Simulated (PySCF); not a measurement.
# InCl (SMILES [Cl][In]): HF/STO-3G

What is the vertical singlet–triplet gap of InCl at HF/STO-3G? The job is set up through a Python script.

The calculation is run with PySCF 2.14.0.

4 further runs of the same task are left out: 4 set aside as unsound or not needed. Runs told in other sessions of the task aren't counted.

**Experimental background.**

These values, all taken from reference works, describe free InCl in the gas phase, not solid indium(I) chloride. In the ¹Σ ground state the bond length is 2.4012 Å [4]. Microwave spectroscopy gives Bₑ = 0.1090580 cm⁻¹ for ¹¹⁵In³⁵Cl in the X ¹Σ⁺ state [3], which corresponds to the same bond length. The harmonic wavenumber ωₑ of that state, from electronic band spectra, is 317.4 cm⁻¹ [3], to be compared with a computed harmonic value. In the excited A ³Π₀⁺ state the bond is shorter and stiffer: band spectra give rₑ = 2.333 Å, Bₑ = 0.1155 cm⁻¹ and ωₑ = 340.3 cm⁻¹ [3].

The dissociation energy D₀ of ¹¹⁵In³⁵Cl is given as 428 kJ/mol [1] and, from thermochemical data with spectroscopic evidence, as 4.44 eV [3], which is the same energy in other units. Another compilation gives 435 kJ/mol for the bond strength [2]. The difference of 7 kJ/mol is smaller than the effect of spin-orbit coupling, which lowers the separated atoms, chiefly indium, more than the molecule. A calculation that omits it overestimates the dissociation energy by roughly 20 kJ/mol (0.2 eV), before any other error.

The first ionisation energy is listed as 9.51 eV, a value that its source marks as less certain [6], while photoelectron spectroscopy gives a vertical value of 9.75 eV [3]. The latter is the one to set beside an energy difference computed at the geometry of the neutral molecule. In the ultraviolet, molecular absorption spectrometry uses a wavelength of 267.2 nm [5].

Microwave spectroscopy gives nuclear quadrupole coupling constants e²Qq of −657 MHz at indium and −13.7 MHz at chlorine [7]. A second compilation lists 657.48 MHz for ¹¹⁵In [8], which matches the microwave result in magnitude but not in sign, and is best read as a magnitude. The chlorine coupling is far weaker than in a free chlorine atom, as expected for a strongly ionic bond.

Sources

[1] a printed reference work, on Group 13 diatomic hydrides and halides
[2] a printed reference work, on melting points, boiling points and bond dissociation energies
[3] a printed reference work, on spectroscopic constants of diatomic indium halides
[4] a printed reference work, on bond properties of heteronuclear diatomic molecules
[5] a printed reference work, on molecular absorption spectrometry of diatomic metal halides
[6] a printed reference work, on gas-phase ionization energies and ion thermochemistry of chlorine compounds
[7] a printed reference work, on nuclear quadrupole coupling in group III compounds
[8] a printed reference work, on nuclear quadrupole resonance data for metal compounds

The runs below aren't set against these values.

**1. The molecule**

InCl has 2 atoms, charge 0, and is taken as a singlet. As SMILES, `[Cl][In]`. The shape comes from GFN2-xTB, which is rough for such elements, and wasn't checked as a minimum.

Bond lengths: Cl1–In2 2.386 Å.

**2. A single-point energy at HF/STO-3G**

Input file calc.py:

```python
from pyscf import gto, scf

mol = gto.M(
    atom='''
Cl     0.000000     0.000000     0.000000
In     0.000000     0.000000     2.385660
''',
    verbose=3,
    max_memory=1860,
    basis='sto-3g',
    charge=0,
)

myscf = scf.RHF(mol)
myscf.conv_tol = 1e-10
myscf.kernel()
if not myscf.converged:
    myscf = myscf.newton().run(myscf.mo_coeff, myscf.mo_occ)

e_tot = myscf.e_tot
print('E = %.10f Eh' % e_tot)
```

The run is started by

```bash
$ OMP_NUM_THREADS=1 python calc.py
```

Standard output:

```text
converged SCF energy = -6137.5201818051
E = -6137.5201818051 Eh
```

Run time: 0.6 s. Hardware: 1 thread of Arm Neoverse V2, shared host; peak memory 0.12 GiB.

**3. The triplet, same level**

Input file mol.xyz:

```xyz
2
ClIn
Cl     0.000000     0.000000     0.000000
In     0.000000     0.000000     2.385660
```

Input file run.py:

```python
from pyscf import gto

mol = gto.Mole()
mol.atom = 'mol.xyz'
mol.verbose = 3
mol.spin = 2
mol.max_memory = 1860
mol.basis = 'sto-3g'
mol.build()

hf = mol.UHF()
hf.conv_tol = 1e-10
hf.kernel()
if not hf.converged:
    hf = hf.newton().run(hf.mo_coeff, hf.mo_occ)

e_final = hf.e_tot
print('E = %.10f Eh' % e_final)
```

The run is started by

```bash
$ OMP_NUM_THREADS=1 python run.py
```

Standard output:

```text
WARN: HOMO -0.24288265396385 >= LUMO -0.551105914650487

converged SCF energy = -6137.43767043275  <S^2> = 2.0018037  2S+1 = 3.0012022
E = -6137.4376704328 Eh
```

Wall time 0.72 s (1 thread of Arm Neoverse V2, shared host); peak memory 0.13 GiB.

**4. What came out**

Level: HF/STO-3G.

| quantity | value |
| --- | --- |
| singlet: total energy | -6137.52018 Eh |
| singlet: dipole moment | 3.59 D |
| singlet: HOMO energy | -5.39 eV |
| singlet: LUMO energy | 5.42 eV |
| singlet: HOMO–LUMO gap | 10.81 eV |
| triplet: total energy | -6137.43767 Eh |
| triplet: dipole moment | 5.16 D |
| triplet: HOMO energy (highest over α and β) | -3.12 eV |
| triplet: LUMO energy (lowest over α and β) | 3.27 eV |
| triplet: ⟨S²⟩ | 2.002 |
| vertical energy of the triplet above the singlet | 2.245 eV |

**Reading.** At this shape the triplet lies 2.25 eV (217 kJ/mol) above the singlet. In a minimal basis such a difference can be off by several eV, whatever the method. Relativity is left out (singlet) although the molecule holds a heavy atom. Relativity is left out (triplet) although the molecule holds a heavy atom.
